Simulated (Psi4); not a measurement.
# M06-2X/def2-TZVPPD (core potential) run of KI (Potassium Iodide)

Aim: the vertical singlet–triplet gap of KI (Potassium Iodide) at M06-2X/def2-TZVPPD (core potential), from 2 runs. 

The calculation is run with Psi4 1.11.

3 further runs of the same task are left out: 3 that didn't finish.

**What is known from experiment.**

The equilibrium K–I distance is 5.7596 a₀ (about 3.0 Å) in a reference compilation [2]; as an equilibrium value, it compares directly with the minimum of a calculated potential curve. Other compiled values are a dipole moment of 10.82 D [3] and an electron affinity of 0.728 ± 0.01 eV [1].

The compiled bond energy is 326 kJ/mol [5]. Spin-orbit coupling lowers the ground level of the free iodine atom by about 0.3 eV, so a calculation that omits it overestimates the energy of dissociation into neutral atoms by about 30 kJ/mol. The enthalpy of formation of the gas from the elements at 298 K is −29.8 kcal/mol, an older compiled value [6].

For dissociation into K⁺ and I⁻, two compiled well depths disagree: 4.601 eV [4] and 0.1622 a.u., or about 4.4 eV [2]. The first is preferable, because the bond energy above, combined with the ionisation energy of potassium and the electron affinity of iodine, leads to about 4.7 eV. The second is an old value, a few percent too low.

Two further values are doubtful. The appearance potential of KI⁺ from the vapour, 8.2 ± 0.3 eV [7], lies about 1 eV above later ionisation energies. The ¹²⁷I quadrupole coupling, 60 MHz in magnitude [8], is an old, rough figure and probably too small.

Sources

[1] a printed reference work, on electron affinities of molecules and radicals
[2] a printed reference work, on semiempirical potential curves for alkali halide diatomics
[3] a printed reference work, on molecular shape, bond polarity and dipole moments
[4] a printed reference work, on ionic bond model for alkali halide molecules
[5] a printed reference work, on melting points, boiling points and bond dissociation energies
[6] a printed reference work, on thermodynamic tables of gaseous halides and elements
[7] a printed reference work, on appearance potentials of alkali halide vapours
[8] a printed reference work, on nuclear quadrupole coupling in diatomic halides

This is context; the session makes no direct comparison.

**1. The molecule**

KI has 2 atoms, charge 0, and is taken as a singlet. SMILES: `[K][I]`. The bond length is the measured one.

Bond lengths: K1–I2 3.048 Å.

**2. Energy and gradient at M06-2X/def2-TZVPPD (core potential)**

The input, input.in:

```
memory 1600 MB

molecule system {
  0 1
  K
  I 1 3.047844
  symmetry c1
  no_reorient
  no_com
}

set {
  puream true
  e_convergence 1e-09
  d_convergence 1e-08
  scf_type pk
  dft_radial_points 99
  dft_spherical_points 590
}

result, w = gradient("m06-2x/def2-TZVPPD", return_wfn=True)
print_variables()
```

Started as:

```console
psi4 input.in input.out -n 1
```

input.out, cut to the lines that bear on the results:

```text
[...]
    !!!  WARNING: ECP capability is in beta. Please check occupations closely.  !!!
[...]
  Running in c1 symmetry.
[...]
  Nuclear repulsion =   82.471141918106710
[...]
  Multiplicity = 1
[...]
  Nalpha       = 22
  Nbeta        = 22
[...]
    Number of basis functions: 95
[...]
   @RKS iter   1:  -897.15075958956174   -2.06659e+00   1.06692e-02 DIIS/ADIIS
[...]
   @RKS iter  12:  -897.63517970171779   -1.02318e-12   7.10999e-09 DIIS
[...]
    Orbital Energies [Eh]
    ---------------------
    Doubly Occupied:
       1A   -131.101654     2A    -13.632562     3A    -10.944802
       4A    -10.944802     5A    -10.944466     6A     -6.996907
       7A     -4.983987     8A     -4.983100     9A     -4.983100
      10A     -1.952470    11A     -1.951969    12A     -1.951969
      13A     -1.951004    14A     -1.950992    15A     -1.530936
      16A     -0.858411    17A     -0.858411    18A     -0.856406
      19A     -0.668756    20A     -0.252797    21A     -0.241425
      22A     -0.241425
[...]
  @RKS Final Energy:  -897.63517970171779
   => Energetics <=
    Nuclear Repulsion Energy =             82.4711419181067100
    One-Electron Energy =               -1509.2743190613759907
    Two-Electron Energy =                 555.7257431822797571
    DFT Exchange-Correlation Energy =     -26.5577457407282971
    Empirical Dispersion Energy =           0.0000000000000000
    VV10 Nonlocal Energy =                  0.0000000000000000
    Total Energy =                       -897.6351797017177887
[...]
 Multipole Moments:
 ------------------------------------------------------------------------------------
     Multipole            Electronic (a.u.)      Nuclear  (a.u.)        Total (a.u.)
 ------------------------------------------------------------------------------------
 L = 1.  Multiply by 2.5417464519 to convert [e a0] to [Debye]
 Dipole X            :         -0.0000000            0.0000000           -0.0000000
 Dipole Y            :          0.0000000            0.0000000            0.0000000
 Dipole Z            :         45.5270612          -49.9014529           -4.3743917
 Magnitude           :                                                    4.3743917
[...]
  -Total Gradient:
     Atom            X                  Y                   Z
    ------   -----------------  -----------------  -----------------
       1       -0.000000000124    -0.000000000246     0.001496319470
       2        0.000000000119     0.000000000228    -0.001760315801
[...]
```

It took 35 s on 1 thread of Intel Xeon Platinum 8259CL at 2.50GHz (Skylake/Cascade Lake), shared host; peak memory 0.68 GiB.

**3. The triplet at the same level**

The input, job.json:

```json
{
  "schema_name": "qcschema_input",
  "schema_version": 1,
  "molecule": {
    "schema_name": "qcschema_molecule",
    "schema_version": 2,
    "symbols": ["K", "I"],
    "geometry": [0.0, 0.0, 0.0, 0.0, 0.0, 5.75959043],
    "molecular_charge": 0,
    "molecular_multiplicity": 3,
    "fix_symmetry": "c1"
  },
  "driver": "gradient",
  "model": {
    "method": "m06-2x",
    "basis": "def2-TZVPPD"
  },
  "keywords": {
    "reference": "uks",
    "puream": true,
    "e_convergence": 1e-09,
    "d_convergence": 1e-08,
    "scf_type": "pk",
    "dft_radial_points": 99,
    "dft_spherical_points": 590,
    "maxiter": 100,
    "scf_properties": ["DIPOLE", "QUADRUPOLE", "WIBERG_LOWDIN_INDICES"]
  }
}
```

Started as:

```console
psi4 --qcschema job.json -n 1 --memory 1600MB
```

stdout, cut to the lines that bear on the results:

```text
[...]
    !!!  WARNING: ECP capability is in beta. Please check occupations closely.  !!!
[...]
  Running in c1 symmetry.
[...]
  Nuclear repulsion =   82.471141962780152
[...]
  Multiplicity = 3
[...]
  Nalpha       = 23
  Nbeta        = 21
[...]
    Number of basis functions: 95
[...]
   @UKS iter   1:  -896.97260316141444   -1.92408e+00   9.53565e-03 ADIIS/DIIS
[...]
   @UKS iter  20:  -897.49967630254343   -6.25278e-12   6.76768e-09 DIIS
[...]
   @S^2 Observed:                2.005853849E+00
[...]
  @UKS Final Energy:  -897.49967630254343
   => Energetics <=
    Nuclear Repulsion Energy =             82.4711419627801519
    One-Electron Energy =               -1505.9192119122349141
    Two-Electron Energy =                 552.4465915515768302
    DFT Exchange-Correlation Energy =     -26.4981979046655169
    Empirical Dispersion Energy =           0.0000000000000000
    VV10 Nonlocal Energy =                  0.0000000000000000
    Total Energy =                       -897.4996763025434348
[...]
 Multipole Moments:
 ------------------------------------------------------------------------------------
     Multipole            Electronic (a.u.)      Nuclear  (a.u.)        Total (a.u.)
 ------------------------------------------------------------------------------------
 L = 1.  Multiply by 2.5417464519 to convert [e a0] to [Debye]
 Dipole X            :          0.0000000            0.0000000            0.0000000
 Dipole Y            :          0.0000002            0.0000000            0.0000002
 Dipole Z            :         50.8255397          -49.9014528            0.9240869
 Magnitude           :                                                    0.9240869
 L = 2.  Multiply by 1.3450342976 to convert [e a0^2] to [Debye ang]
 Quadrupole XX       :        -34.9346396            0.0000000          -34.9346396
 Quadrupole XY       :          0.0944820            0.0000000            0.0944820
[...]
  -Total Gradient:
     Atom            X                  Y                   Z
    ------   -----------------  -----------------  -----------------
       1       -0.000000002144    -0.000000000068     0.023822523821
       2        0.000000002011     0.000000000081    -0.023912703155
[...]
```

The result, in JSON:

```text
{
 "driver": "gradient",
 "model": {
  "method": "m06-2x",
  "basis": "def2-TZVPPD"
 },
 "success": true,
 "return_result": [-2.144425682804993e-09, -6.758507242963143e-11, 0.02382252382071671, 2.010760892686059e-09, 8.102044607184524e-11, -0.023912703155402323],
 "properties": {
  "calcinfo_nbasis": 95,
  "calcinfo_nmo": 95,
  "calcinfo_nalpha": 23,
  "calcinfo_nbeta": 21,
  "calcinfo_natom": 2,
  "nuclear_repulsion_energy": 82.47114196278015,
  "return_energy": -897.4996763025434,
  "return_gradient": [-2.144425682804993e-09, -6.758507242963143e-11, 0.02382252382071671, 2.010760892686059e-09, 8.102044607184524e-11, -0.023912703155402323],
  "scf_one_electron_energy": -1505.919211912235,
  "scf_two_electron_energy": 552.4465915515768,
  "scf_xc_energy": -26.498197904665517,
  "scf_dipole_moment": [2.64241054749902e-08, 1.8688760838331968e-07, 0.9240868567601126],
  "scf_total_energy": -897.4996763025434,
  "scf_total_gradient": [-2.144425682804993e-09, -6.758507242963143e-11, 0.02382252382071671, 2.010760892686059e-09, 8.102044607184524e-11, -0.023912703155402323],
  "scf_iterations": 20
 }
}
```

Run time: 58 s. Hardware: 1 thread of Intel Xeon Platinum 8259CL at 2.50GHz (Skylake/Cascade Lake), shared host; peak memory 0.68 GiB.

**4. Outcome**

At M06-2X/def2-TZVPPD (core potential):

| quantity | value |
| --- | --- |
| singlet: total energy | -897.63518 Eh |
| singlet: dipole moment | 11.12 D |
| singlet: HOMO energy | -6.57 eV |
| singlet: LUMO energy | -1.50 eV |
| singlet: HOMO–LUMO gap | 5.07 eV |
| singlet: largest force on an atom | 0.091 eV/Å |
| triplet: total energy | -897.49968 Eh |
| triplet: dipole moment | 2.35 D |
| triplet: HOMO energy (highest over α and β) | -3.23 eV |
| triplet: ⟨S²⟩ | 2.006 |
| triplet: largest force on an atom | 1.230 eV/Å |
| vertical energy of the triplet above the singlet | 3.687 eV |

In words: At this shape the triplet lies 3.69 eV (356 kJ/mol) above the singlet.
